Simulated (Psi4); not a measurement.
**One shape, several levels: triplet SiF2**

Aim: a comparison of 4 runs (UHF/3-21G, UB3LYP/6-31G*, UDSD-PBEP86/def2-TZVP, UHSE06/def2-TZVP) of triplet SiF2. 

The calculation is run with Psi4 1.11.

**What is known from experiment.**

The species is the free difluorosilylene molecule, with a singlet ground state, X ¹A₁. All values are taken from reference works.

Geometry offers the most direct comparison. Microwave spectroscopy gives an equilibrium Si–F distance of 1.590 Å and an equilibrium F–Si–F angle of 100.8° [5], which correspond to the minimum of a calculated potential surface. The effective r₀ angle is 101.0° [4]. The rotational constants A₀ = 1.021, B₀ = 0.294 and C₀ = 0.228 cm⁻¹ [4] belong to the ground vibrational level, so constants computed from a static geometry differ from them by vibrational averaging.

For the gas, the symmetric stretch is given as 853 cm⁻¹ and the bend as 344 cm⁻¹ [3]. A second compilation puts the bend at 345 cm⁻¹, listed with matrix data but possibly from gas-phase work, and the symmetric and antisymmetric stretches of the matrix-isolated molecule at 851.5 and 864.6 cm⁻¹ [2]. These are observed fundamentals. Harmonic frequencies should lie above them, by roughly 10 cm⁻¹ for the stretches and less for the bend. The matrix values also contain a shift due to the host, which a calculation on the free molecule leaves out.

The electric dipole moment of the singlet is 1.23 ± 0.02 D [1].

Two excited states have r₀ structures from electronic spectroscopy. The triplet ³B₁ has a bond length of 1.586 Å and an angle of 113.1°, and the singlet ¹B₁ has 1.601 Å and 115.9° [3]. The origin T₀₀ of the triplet lies 26319.478 cm⁻¹ above the ground state [3]. It connects the lowest vibrational levels of the two states, so its counterpart is the adiabatic energy difference corrected for the change in zero-point energy, not the vertical excitation energy. The singlet A ¹B₁ is excited from the ground state at 225 nm in laser-induced fluorescence on fluorine-containing plasmas [6]. That wavelength marks a vibronic transition and is likewise no measure of the vertical energy.

The enthalpy of formation is much less settled. The values for the gas are −638 ± 6 kJ/mol at 298 K [9], −619 ± 17 kJ/mol from tensimetric work [7], −587.85 kJ/mol [8] and −582 kJ/mol from transpiration measurements [7]. The first two agree within their uncertainties. The last two are older values and carry less weight. With 56 kJ/mol between the extremes, the set can expose a gross error in a computed enthalpy but cannot rank good methods.

The first ionisation energy of 11.29 ± 0.1 eV, from retarding-potential-difference electron impact [10], is an old threshold. Later values are lower, near 10.8 eV, and it is a poor target for calculation.

Sources

[1] a printed reference work, on gas-phase electric dipole moments of inorganic molecules
[2] a printed reference work, on vibrational frequencies of triatomic metal halides
[3] a printed reference work, on spectroscopy of triatomic heavy carbene analogs
[4] a printed reference work, on rotational constants and geometry of small molecules
[5] a printed reference work, on gas-phase molecular structures of inorganic molecules
[6] a printed reference work, on laser-induced fluorescence detection of plasma species
[7] a printed reference work, on structures and heats of formation of silylenes
[8] a printed reference work, on thermochemical and exergy tables of inorganic chemicals
[9] a printed reference work, on enthalpies of formation of free radicals
[10] a printed reference work, on ionization and appearance potentials of silicon compounds

The runs below aren't set against these values.

## 1. The system as given

SiF2 has 3 atoms, charge 0, and is taken as a triplet. As SMILES of the parent species, `F[Si]F`. The coordinates come from a PBE0-D4/def2-TZVP relaxation. That shape belongs to the parent species and isn't relaxed for this state.

Bond lengths: F1–Si2 1.602 Å, Si2–F3 1.602 Å. Angles: F1–Si2–F3 100.6°.

## 2. Energy and gradient at UHF/3-21G (run 1)

run.py reads:

```python
import psi4

psi4.set_memory('1600 MB')
psi4.set_num_threads(1)
psi4.core.set_output_file('f2si.out', False)

m = psi4.geometry("""
0 3
F      0.31426145     2.35611053     0.43350317
Si    -1.12419807    -0.08768329    -0.62379859
F      0.80993662    -2.26842724     0.19029542
units bohr
symmetry c1
no_reorient
no_com
""")

psi4.set_options({
    'basis': '3-21G',
    'reference': 'uhf',
    'puream': True,
    'e_convergence': 1e-09,
    'd_convergence': 1e-08,
    'scf_type': 'pk',
    'maxiter': 100,
})

result = psi4.gradient('hf', molecule=m)
print('gradient / Eh bohr^-1')
print(result.np.round(6))
```

Run with:

```bash
$ python run.py
```

f2si.out:

```text
[...]
  Running in c1 symmetry.
[...]
  Nuclear repulsion =  100.658413757844158
[...]
  Multiplicity = 3
[...]
  Nalpha       = 17
  Nbeta        = 15
[...]
    Number of basis functions: 31
[...]
   @UHF iter   1:  -485.13244206271520   -7.77703e-01   1.25498e-02 ADIIS/DIIS
[...]
   @UHF iter  12:  -485.19583474231365   -4.54747e-13   6.79936e-09 DIIS
[...]
   @S^2 Observed:                2.002657240E+00
[...]
    Orbital Energies [Eh]
    ---------------------
    Alpha Occupied:
       1A    -68.408343     2A    -26.135506     3A    -26.134933
       4A     -6.211730     5A     -4.313538     6A     -4.307356
       7A     -4.301595     8A     -1.585348     9A     -1.559351
      10A     -0.776730    11A     -0.674027    12A     -0.673447
      13A     -0.659885    14A     -0.636822    15A     -0.599446
      16A     -0.503932    17A     -0.289042
    Alpha Virtual:
      18A      0.134189    19A      0.216890    20A      0.371984
      21A      0.423690    22A      0.571821    23A      0.604629
      24A      2.200377    25A      2.204189    26A      2.279946
[...]
  @UHF Final Energy:  -485.19583474231365
   => Energetics <=
    Nuclear Repulsion Energy =            100.6584137578441585
    One-Electron Energy =                -877.3726105876487509
    Two-Electron Energy =                 291.5183620874909138
    Total Energy =                       -485.1958347423136502
  UHF NO Occupations:
  HONO-2 :   15  A 1.9994230
  HONO-1 :   16  A 1.0000000
[...]
 Multipole Moments:
 ------------------------------------------------------------------------------------
     Multipole            Electronic (a.u.)      Nuclear  (a.u.)        Total (a.u.)
 ------------------------------------------------------------------------------------
 L = 1.  Multiply by 2.5417464519 to convert [e a0] to [Debye]
 Dipole X            :          4.3607345           -5.6209903           -1.2602558
 Dipole Y            :          0.3401250           -0.4384165           -0.0982914
 Dipole Z            :          2.4196986           -3.1189930           -0.6992943
 Magnitude           :                                                    1.4446170
[...]
  -Total Gradient:
     Atom            X                  Y                   Z
    ------   -----------------  -----------------  -----------------
       1       -0.003063765129    -0.035277733396    -0.005594102979
       2        0.013572015788     0.001063887943     0.007531474508
       3       -0.010508250662     0.034213845452    -0.001937371528
[...]
```

On the terminal:

```text
gradient / Eh bohr^-1
[[-0.003064 -0.035278 -0.005594]
 [ 0.013572  0.001064  0.007531]
 [-0.010508  0.034214 -0.001937]]
```

Wall time 2.4 s (1 thread of Intel Xeon 6975P-C (Granite Rapids), shared host); peak memory 0.19 GiB.

## 3. A single-point energy at UB3LYP/6-31G(d) (spherical functions) (run 2)

f2si.in reads:

```
memory 1.6 GB

molecule system {
  0 3
  F
  Si 1 1.601509
  F 2 1.601517 1 100.60967
  symmetry c1
}

set reference uks
set puream true
set e_convergence 1e-09
set d_convergence 1e-08
set scf_type pk
set dft_radial_points 99
set dft_spherical_points 590
set maxiter 100

E, wfn = energy("b3lyp/6-31G*", return_wfn=True)
print_variables()
```

Run with:

```bash
$ psi4 f2si.in f2si.out -n 1
```

f2si.out:

```text
[...]
  Running in c1 symmetry.
[...]
  Nuclear repulsion =  100.658423604419227
[...]
  Multiplicity = 3
[...]
  Nalpha       = 17
  Nbeta        = 15
[...]
    Number of basis functions: 46
[...]
   @UKS iter   1:  -489.04339571231844   -3.23567e-01   1.08878e-02 DIIS/ADIIS
[...]
   @UKS iter  11:  -489.12700392352451   -1.25056e-12   8.58086e-09 DIIS
[...]
   @S^2 Observed:                2.001432464E+00
[...]
    Orbital Energies [Eh]
    ---------------------
    Alpha Occupied:
       1A    -66.212694     2A    -24.700228     3A    -24.700201
       4A     -5.365361     5A     -3.725076     6A     -3.723876
       7A     -3.723509     8A     -1.207899     9A     -1.186674
      10A     -0.569607    11A     -0.498634    12A     -0.466544
      13A     -0.464280    14A     -0.432389    15A     -0.413925
      16A     -0.349612    17A     -0.165820
    Alpha Virtual:
      18A     -0.003187    19A      0.045976    20A      0.163167
      21A      0.211773    22A      0.288606    23A      0.310176
      24A      0.542225    25A      0.555543    26A      0.576565
[...]
  @UKS Final Energy:  -489.12700392352451
   => Energetics <=
    Nuclear Repulsion Energy =            100.6584236044192266
    One-Electron Energy =                -880.2857169247395177
    Two-Electron Energy =                 324.3411565003423220
    DFT Exchange-Correlation Energy =     -33.8408671035465645
    Empirical Dispersion Energy =           0.0000000000000000
    VV10 Nonlocal Energy =                  0.0000000000000000
    Total Energy =                       -489.1270039235245122
[...]
 Multipole Moments:
 ------------------------------------------------------------------------------------
     Multipole            Electronic (a.u.)      Nuclear  (a.u.)        Total (a.u.)
 ------------------------------------------------------------------------------------
 L = 1.  Multiply by 2.5417464519 to convert [e a0] to [Debye]
 Dipole X            :          0.0023752           -0.6396012           -0.6372260
 Dipole Y            :          0.0019813           -0.5309127           -0.5289314
 Dipole Z            :          0.0000000            0.0000000            0.0000000
 Magnitude           :                                                    0.8281458
[...]
```

It took 5.4 s on 1 thread of Intel Xeon 6975P-C (Granite Rapids), shared host; peak memory 0.42 GiB.

Run 3 isn't shown in full; the table further down has it.

## 4. The energy at UHSE06/def2-TZVP (run 4)

run.py reads:

```python
import psi4

psi4.set_memory(1600000000)
psi4.set_num_threads(1)
psi4.set_output_file('output.dat', False)

geom = psi4.geometry("""
0 3
F      0.166300     1.246800     0.229400
Si    -0.594900    -0.046400    -0.330100
F      0.428600    -1.200400     0.100700
symmetry c1
""")

options = {'reference': 'uks', 'puream': True, 'e_convergence': 1e-09, 'd_convergence': 1e-08, 'scf_type': 'pk', 'dft_radial_points': 99, 'dft_spherical_points': 590, 'maxiter': 100}
psi4.set_options(options)

E, wfn = psi4.energy("hse06/def2-TZVP", return_wfn=True)
psi4.oeprop(wfn, "MAYER_INDICES", "LOWDIN_CHARGES", "MULLIKEN_CHARGES", title="HSE06")
print(f'total energy {E:.8f} hartree = {E * 27.211386:.5f} eV')
for k, v in sorted(psi4.core.scalar_variables().items()):
    print(f'{k:45s} {v:18.10f}')
```

Run with:

```bash
$ python run.py
```

output.dat:

```text
[...]
  Running in c1 symmetry.
[...]
  Nuclear repulsion =  100.658413605206476
[...]
  Multiplicity = 3
[...]
  Nalpha       = 17
  Nbeta        = 15
[...]
    Number of basis functions: 99
[...]
   @UKS iter   1:  -488.88351055511760   -3.32127e-01   5.82873e-03 ADIIS/DIIS
[...]
   @UKS iter  11:  -488.98239031628822   -3.52429e-12   6.20316e-09 DIIS
[...]
   @S^2 Observed:                2.001446527E+00
[...]
    Orbital Energies [Eh]
    ---------------------
    Alpha Occupied:
       1A    -66.342121     2A    -24.774444     3A    -24.774439
       4A     -5.407598     5A     -3.742590     6A     -3.742564
       7A     -3.740605     8A     -1.239251     9A     -1.218144
      10A     -0.588593    11A     -0.518427    12A     -0.487641
      13A     -0.484501    14A     -0.455052    15A     -0.434847
      16A     -0.359332    17A     -0.178957
    Alpha Virtual:
      18A     -0.033804    19A      0.002666    20A      0.134188
      21A      0.151297    22A      0.185693    23A      0.185833
      24A      0.215251    25A      0.225611    26A      0.299989
[...]
  @UKS Final Energy:  -488.98239031628822
   => Energetics <=
    Nuclear Repulsion Energy =            100.6584136052064764
    One-Electron Energy =                -880.1264213075166936
    Two-Electron Energy =                 322.4821934765934657
    DFT Exchange-Correlation Energy =     -31.9965760905715086
    Empirical Dispersion Energy =           0.0000000000000000
    VV10 Nonlocal Energy =                  0.0000000000000000
    Total Energy =                       -488.9823903162882175
[...]
 Multipole Moments:
 ------------------------------------------------------------------------------------
     Multipole            Electronic (a.u.)      Nuclear  (a.u.)        Total (a.u.)
 ------------------------------------------------------------------------------------
 L = 1.  Multiply by 2.5417464519 to convert [e a0] to [Debye]
 Dipole X            :          0.0990090           -0.8292942           -0.7302852
 Dipole Y            :          0.0067943           -0.0568279           -0.0500336
 Dipole Z            :          0.0000000           -0.0000000            0.0000000
 Magnitude           :                                                    0.7319971
[...]
  Mulliken Charges: (a.u.)
   Center  Symbol    Alpha    Beta     Spin     Total
       1     F     4.67514  4.58759  0.08755 -0.26274
       2    SI     7.64971  5.82481  1.82490  0.52548
       3     F     4.67515  4.58760  0.08755 -0.26274
   Total alpha = 17.00000, Total beta = 15.00000, Total charge = -0.00000
  Lowdin Charges: (a.u.)
   Center  Symbol    Alpha    Beta     Spin     Total
       1     F     4.55980  4.43627  0.12353  0.00393
       2    SI     7.88039  6.12745  1.75294 -0.00784
       3     F     4.55981  4.43628  0.12353  0.00392
[...]
```

Standard output:

```text
total energy -488.98239032 hartree = -13305.88857 eV
CURRENT ENERGY                                   -488.9823903163
CURRENT REFERENCE ENERGY                         -488.9823903163
DD SOLVATION ENERGY                                 0.0000000000
DFT FUNCTIONAL TOTAL ENERGY                      -488.9823903163
DFT TOTAL ENERGY                                 -488.9823903163
DFT VV10 ENERGY                                     0.0000000000
DFT XC ENERGY                                     -31.9965760906
GRID ELECTRONS ALPHA                               16.9999993354
GRID ELECTRONS BETA                                14.9999993107
GRID ELECTRONS TOTAL                               31.9999986461
NUCLEAR REPULSION ENERGY                          100.6584136052
ONE-ELECTRON ENERGY                              -880.1264213075
PCM POLARIZATION ENERGY                             0.0000000000
PE ENERGY                                           0.0000000000
SCF ITERATION ENERGY                             -488.9823903163
SCF ITERATIONS                                     11.0000000000
SCF TOTAL ENERGY                                 -488.9823903163
TWO-ELECTRON ENERGY                               322.4821934766
XC GRID RADIAL POINTS                              99.0000000000
XC GRID SPHERICAL POINTS                          590.0000000000
XC GRID TOTAL POINTS                           169136.0000000000
```

Run time: 18 s. Hardware: 1 thread of Intel Xeon 6975P-C (Granite Rapids), shared host; peak memory 0.88 GiB.

## 5. Overview of the runs

| run | level | task | integration grid | energy (Eh) | dipole moment (D) | HOMO energy (eV) | ⟨S²⟩ | wall time |
| --- | --- | --- | --- | --- | --- | --- | --- | --- |
| 1 | UHF/3-21G | gradient | – | -485.195835 | 3.67 | -7.87 | 2.003 | 2.4 s |
| 2 | UB3LYP/6-31G* (spherical functions) | energy | 99 radial × 590 angular | -489.127004 | 2.10 | -4.51 | 2.001 | 5.4 s |
| 3 | UDSD-PBEP86/def2-TZVP (density fitting for correlation) | energy | 99 radial × 590 angular | -488.729488 | – | -7.31 | 2.002 | 14 s |
| 4 | UHSE06/def2-TZVP | energy | 99 radial × 590 angular | -488.982390 | 1.86 | -4.87 | 2.001 | 18 s |

## 6. What came out

| quantity | value |
| --- | --- |
| run 4: total energy | -488.98239 Eh |
| run 4: dipole moment | 1.86 D |
| run 4: HOMO energy (highest over α and β) | -4.87 eV |
| run 4: ⟨S²⟩ | 2.001 |

What this shows: Over runs 1, 2, 4 the dipole moment (its size) runs from 1.86 D (UHSE06/def2-TZVP) to 3.67 D (UHF/3-21G). The two ends differ in method and basis. Totals of different functionals can't be ranked against each other. All runs together took 40 s, the longest 18 s.
